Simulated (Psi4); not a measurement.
**SiH2 (SMILES [SiH2]) at MP2/aug-cc-pVTZ**

Aim: the vertical electron affinity of SiH2 at MP2/aug-cc-pVTZ, from 2 runs. 

The results are computed with Psi4 1.11.

1 further run of the same task is left out (set aside as unsound or not needed).

**What is known from experiment.**

Silylene is a bent molecule with a singlet ground state, in which silicon keeps a lone pair of largely s character and binds the two hydrogens mainly through its p orbitals, so that the H–Si–H angle lies close to a right angle. Reference works give this angle as 92.5° [1] and, for the effective r₀ structure, 92.1° [4]; the Si–H bond length is given as 0.1516 nm [1].

The compiled rotational constants of the ground vibrational level are A₀ = 8.096 cm⁻¹, B₀ = 7.021 cm⁻¹ and C₀ = 3.700 cm⁻¹ [4]. Zero-point motion lowers them slightly, by roughly 2% or less, from the constants of the static equilibrium geometry.

The lone pair also governs the lowest singlet excitation, Ã ¹B₁ ← X̃¹A₁, which promotes one of its electrons into the empty out-of-plane p orbital. Laser-induced fluorescence in silane or disilane plasmas uses excitation at 580 nm [5]. This wavelength pumps a single vibronic band, and is neither an absorption maximum nor a vertical excitation energy.

For the energy of forming the molecule from the elements, a reference work gives an enthalpy of 273 ± 2 kJ/mol for the singlet at 298 K [3]. Older compiled values are lower: kinetic work is quoted at 243, 248, 254 ± 5 and 256 ± 5 kJ/mol [1], and another compilation gives 245.2 ± 15 kJ/mol at 298 K [2]. Later work supports a value near 273 kJ/mol, which is therefore the one to set beside a calculation. The comparison requires the singlet state, since the triplet lies well above it. As compiled figures, these values suit a general check of structure and energetics better than a fine test of method.

Sources

[1] a printed reference work, on structures and heats of formation of silylenes
[2] a printed reference work, on heats of formation of free radicals
[3] a printed reference work, on enthalpies of formation of free radicals
[4] a printed reference work, on rotational constants and geometry of small molecules
[5] a printed reference work, on laser-induced fluorescence detection of plasma species

The runs below aren't set against these values.

## (1) Starting point

SiH2 has 3 atoms, charge 0, and is taken as a singlet. SMILES: `[SiH2]`. The shape is that of a PBE0-D4/def2-TZVP optimisation.

Bond lengths: Si1–H2 1.525 Å, Si1–H3 1.525 Å. Angles: H2–Si1–H3 91.2°.

## (2) A single-point energy at MP2/aug-cc-pVTZ

Contents of job.py:

```python
import psi4

psi4.set_memory('2200 MB')
psi4.set_num_threads(1)
psi4.set_output_file('h2si.out', False)

molecule = psi4.geometry("""
0 1
Si    -0.92823347     0.88552566    -0.40364550
H      1.58793686     1.09339554     0.98738190
H     -0.65970339    -1.97892120    -0.58373640
units bohr
symmetry c1
""")

psi4.set_options({
    'basis': 'aug-cc-pVTZ',
    'puream': True,
    'e_convergence': 1e-09,
    'd_convergence': 1e-08,
    'scf_type': 'pk',
    'num_frozen_docc': 5,
    'mp2_type': 'conv',
})

e_tot, wfn = psi4.energy('mp2', molecule=molecule, return_wfn=True)
print('E =', round(e_tot, 9))
```

Started as:

```sh
$ python job.py
```

h2si.out:

```text
[...]
  Running in c1 symmetry.
[...]
  Nuclear repulsion =    9.956246047361175
[...]
  Multiplicity = 1
[...]
  Nalpha       = 8
  Nbeta        = 8
[...]
    Number of basis functions: 96
[...]
   @RHF iter   1:  -290.02021880453492   -5.78682e-01   1.27577e-03 ADIIS/DIIS
[...]
   @RHF iter   9:  -290.03046252145919   -2.84217e-12   1.99688e-09 DIIS
[...]
    Orbital Energies [Eh]
    ---------------------
    Doubly Occupied:
       1A    -68.803079     2A     -6.148076     3A     -4.250888
       4A     -4.249433     5A     -4.248811     6A     -0.673926
       7A     -0.456025     8A     -0.339776
[...]
  @RHF Final Energy:  -290.03046252145919
   => Energetics <=
    Nuclear Repulsion Energy =              9.9562460473611747
    One-Electron Energy =                -421.6333879189709819
    Two-Electron Energy =                 121.6466793501506629
    Total Energy =                       -290.0304625214591852
[...]
 Multipole Moments:
 ------------------------------------------------------------------------------------
     Multipole            Electronic (a.u.)      Nuclear  (a.u.)        Total (a.u.)
 ------------------------------------------------------------------------------------
 L = 1.  Multiply by 2.5417464519 to convert [e a0] to [Debye]
 Dipole X            :         -1.3261316            1.3986185            0.0724868
 Dipole Y            :          1.1704776           -1.2344223           -0.0639446
 Dipole Z            :          0.0000000            0.0000000            0.0000000
 Magnitude           :                                                    0.0966605
[...]
	SCS-MP2 Total Energy (a.u.)        :  -290.15410036016254
	SOS-MP2 Total Energy (a.u.)        :  -290.15022175900009
	SCSN-MP2 Total Energy (a.u.)       :  -290.05094153559673
[...]
	SOS-PI-MP2 Total Energy (a.u.)     :  -290.17018163192358
[...]
	MP2 Total Energy (a.u.)            :  -290.14189768956390
[...]
```

Standard output:

```text
E = -290.14189769
```

Run time: 7.2 s. Hardware: 1 thread of Intel Xeon 6975P-C (Granite Rapids), shared host; peak memory 0.54 GiB.

## (3) The doublet anion

Contents of h2si.json:

```json
{
  "schema_name": "qcschema_input",
  "schema_version": 1,
  "molecule": {
    "schema_name": "qcschema_molecule",
    "schema_version": 2,
    "symbols": ["Si", "H", "H"],
    "geometry": [-0.92823347, 0.88552566, -0.4036455, 1.58793686, 1.09339554, 0.9873819, -0.65970339, -1.9789212, -0.5837364],
    "molecular_charge": -1,
    "molecular_multiplicity": 2,
    "fix_symmetry": "c1"
  },
  "driver": "energy",
  "model": {
    "method": "mp2",
    "basis": "aug-cc-pVTZ"
  },
  "keywords": {
    "reference": "uhf",
    "puream": true,
    "e_convergence": 1e-09,
    "d_convergence": 1e-08,
    "scf_type": "pk",
    "num_frozen_docc": 5,
    "mp2_type": "conv",
    "maxiter": 100
  }
}
```

Started as:

```sh
$ psi4 --qcschema h2si.json -n 1 --memory 2200MB
```

stdout:

```text
[...]
  Running in c1 symmetry.
[...]
  Nuclear repulsion =    9.956246047361175
[...]
  Multiplicity = 2
[...]
  Nalpha       = 9
  Nbeta        = 8
[...]
    Number of basis functions: 96
[...]
   @UHF iter   1:  -290.00556169820146   -5.64025e-01   2.30658e-03 ADIIS/DIIS
[...]
   @UHF iter  13:  -290.05205610735095   -4.26326e-12   2.82084e-09 DIIS
[...]
   @S^2 Observed:                7.754253490E-01
[...]
    Orbital Energies [Eh]
    ---------------------
    Alpha Occupied:
       1A    -68.536510     2A     -5.882907     3A     -3.993485
       4A     -3.985466     5A     -3.984293     6A     -0.455239
       7A     -0.225367     8A     -0.113547     9A     -0.046734
    Alpha Virtual:
      10A      0.147829    11A      0.175629    12A      0.183681
      13A      0.185771    14A      0.206551    15A      0.285667
      16A      0.301028    17A      0.306961    18A      0.307767
      19A      0.308591    20A      0.330560    21A      0.413064
      22A      0.427897    23A      0.445092    24A      0.453533
      25A      0.487858    26A      0.496512    27A      0.501616
[...]
  @UHF Final Energy:  -290.05205610735095
   => Energetics <=
    Nuclear Repulsion Energy =              9.9562460473611747
    One-Electron Energy =                -425.7076304396408091
    Two-Electron Energy =                 125.6993282849287255
    Total Energy =                       -290.0520561073509498
  UHF NO Occupations:
  HONO-2 :    7  A 1.9995860
  HONO-1 :    8  A 1.9880163
[...]
 Multipole Moments:
 ------------------------------------------------------------------------------------
     Multipole            Electronic (a.u.)      Nuclear  (a.u.)        Total (a.u.)
 ------------------------------------------------------------------------------------
 L = 1.  Multiply by 2.5417464519 to convert [e a0] to [Debye]
 Dipole X            :         -1.2943248            1.3986185            0.1042936
 Dipole Y            :          1.1424154           -1.2344223           -0.0920069
 Dipole Z            :         -0.0000000            0.0000000           -0.0000000
 Magnitude           :                                                    0.1390771
[...]
	SCS-MP2 Total Energy (a.u.)        :  -290.18719671093061
	SOS-MP2 Total Energy (a.u.)        :  -290.18041423824423
	SCSN-MP2 Total Energy (a.u.)       :  -290.08786756313521
[...]
	SOS-PI-MP2 Total Energy (a.u.)     :  -290.20180726005975
[...]
	MP2 Total Energy (a.u.)            :  -290.17936863448790
[...]
```

The result, in JSON:

```text
{
 "driver": "energy",
 "model": {
  "method": "mp2",
  "basis": "aug-cc-pVTZ"
 },
 "success": true,
 "return_result": -290.1793686344879,
 "properties": {
  "calcinfo_nbasis": 96,
  "calcinfo_nmo": 96,
  "calcinfo_nalpha": 9,
  "calcinfo_nbeta": 8,
  "calcinfo_natom": 3,
  "nuclear_repulsion_energy": 9.956246047361175,
  "return_energy": -290.1793686344879,
  "scf_one_electron_energy": -425.7076304396408,
  "scf_two_electron_energy": 125.69932828492873,
  "scf_dipole_moment": [0.10429361766424616, -0.09200690323255545, -4.166318920530158e-14],
  "scf_total_energy": -290.05205610735095,
  "scf_iterations": 13,
  "mp2_same_spin_correlation_energy": -0.02034741805923071,
  "mp2_opposite_spin_correlation_energy": -0.10696510907772676,
  "mp2_singles_energy": 0.0,
  "mp2_doubles_energy": -0.12731252713695745,
  "mp2_correlation_energy": -0.12731252713695085,
  "mp2_total_energy": -290.1793686344879
 }
}
```

Wall time 7.8 s (1 thread of Intel Xeon 6975P-C (Granite Rapids), shared host); peak memory 0.54 GiB.

## (4) Outcome

At MP2/aug-cc-pVTZ, 5 core orbitals frozen:

```
                                                                 quantity          value
                                               singlet SiH2: total energy  -290.14190 Eh
                        singlet SiH2: HOMO energy (Hartree–Fock orbitals)       -9.25 eV
                        singlet SiH2: LUMO energy (Hartree–Fock orbitals)       -0.08 eV
                      singlet SiH2: HOMO–LUMO gap (Hartree–Fock orbitals)        9.16 eV
                singlet SiH2: correlation energy (5 core orbitals frozen)     -111.4 mEh
                                              doublet anion: total energy  -290.17937 Eh
doublet anion: HOMO energy (Hartree–Fock orbitals) (highest over α and β)       -1.27 eV
 doublet anion: LUMO energy (Hartree–Fock orbitals) (lowest over α and β)        4.02 eV
               doublet anion: correlation energy (5 core orbitals frozen)     -127.3 mEh
                         doublet anion: ⟨S²⟩ of the reference determinant          0.775
                        vertical electron affinity (to the doublet anion)       1.020 eV
```

In words: At fixed nuclei the extra electron is bound by 1.02 eV (98 kJ/mol).
